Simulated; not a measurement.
**Sc (hcp type): a single-point run**

Wanted: a converged single-point run for Sc (hcp type), and a check of what comes out. The structure is shown as the input types it.

Method: Kohn-Sham DFT, with the functional, basis and potentials that each input names.

**Experimental background.**

The values for scandium metal are compiled ones from reference works, suited to a general check of a calculation rather than a fine test. The hexagonal cell has a = 3.31 Å [1] and c = 5.274 ± 0.002 Å, the latter from diffraction data for the α phase [2]. The density is given as 2.992 g/cm³ for the hcp metal [5] and as 2.99 g/cm³ in two other compilations [6, 7], one of them specifying 20 °C [6].

The cohesive energy, from the solid to neutral ground-state atoms at 0 K, is 3.90 eV/atom [8]; a value of 89.9 kcal/mol [10] is the same energy in other units. The enthalpy of atomization at 298.15 K is 377.8 kJ/mol [9], and the same figure is tabulated as the standard enthalpy of sublimation to the monatomic gas [12]. This enthalpy includes the difference in heat content between gas and crystal, which raises it by about 2 kJ/mol over the 0 K energy. A static calculation that omits the zero-point motion of the lattice should give a cohesive energy larger than the 0 K value by roughly 0.03 eV/atom.

The standard entropy at 298 K is 34.6 J/(mol K) [4], and the temperature coefficient of the chemical potential, with its sign reversed, gives 34.64 J/(mol K) [3]. The transition from α to β scandium takes up 4.00 kJ/mol [4]; it occurs at high temperature, near 1600 K, where the metal becomes body-centred cubic, so this enthalpy is not the static energy difference between the two structures.

The quadrupole coupling e²Qq of ⁴⁵Sc in the metal, measured by NMR at room temperature, is 2.02 MHz [11]. Comparison with a computed electric field gradient also requires the nuclear quadrupole moment of ⁴⁵Sc.

Sources

[1] a printed reference work, on periodic table of element crystal structure data
[2] a printed reference work, on crystal structures and lattice constants of metals
[3] a printed reference work, on table of chemical potentials and temperature coefficients
[4] a printed reference work, on thermodynamic properties of rare-earth metals
[5] a printed reference work, on physical and magnetic constants of rare-earth metals
[6] a printed reference work, on unit conversions and physical properties of metals
[7] a printed reference work, on physical constants of elements and inorganic compounds
[8] a printed reference work, on covalent crystals and cohesive energies of elements
[9] a printed reference work, on atomization energies and heats of formation in teaching
[10] a printed reference work, on crystal bonding, cohesive energies and elasticity of elements
[11] a printed reference work, on nuclear quadrupole resonance data for metal compounds
[12] a printed reference work, on standard thermodynamic properties of inorganic substances

The runs below aren't set against these values.

### 1 Starting point

It takes space group P6_3/mmc (No. 194, hexagonal). The conventional cell has a = 2.881 Å, b = 2.881 Å, c = 4.489 Å, α = 90.00°, β = 90.00°, γ = 120.00°. Sc (site symmetry -6m2) has 12 Sc at 2.79 to 2.88 Å in its first shell of neighbours.

As a file:

```xyz
2
Lattice="2.8809 0.0000 0.0000 -1.4404 2.4949 0.0000 0.0000 0.0000 4.4893" Properties=species:S:1:pos:R:3 pbc="T T T"
Sc    0.0000    1.6633    1.1223
Sc    1.4404    0.8316    3.3669
```

### 2 The run

input.yaml

```yaml
crystal:
  lattice:
    - [2.8808723214, 0.0, 0.0]
    - [-1.4404361607, 2.4949086154, 0.0]
    - [0.0, 0.0, 4.4892628083]
  atoms:
    - { symbol: Sc, position: [0.3333333333, 0.6666666667, 0.25] }
    - { symbol: Sc, position: [0.6666666667, 0.3333333333, 0.75] }
kpoints:
  mp_grid: { grid: [15, 15, 8] }
scf:
  occupations: { method: fermi_dirac, width: 0.1 }
  max_iter: 50
hamiltonian:
  Xc: pbesol
  pseudopotentials: { kind: paw }
output:
  forces: true
  stress: true
  eigenvalues: true
  populations: true
```

Command:

```bash
> dft run input.yaml --threads 1 --pin off --max-ram 2048MiB --backend cpu --events-out ev --progress --plain --runs-dir out
```

Q: Will this input give a usable result? If not, why, and what should change?

The run ended at the input check. Its message: «line 15 column 3: unknown field `Xc`, expected one of xc, dispersion, noncollinear_xc, pseudopotentials, hubbard, deformation_potential_offset, ...»

In the input, hamiltonian.Xc is pbesol. One keyword is written wrongly, so the input can't be read.

The cure: correct the name of the key.
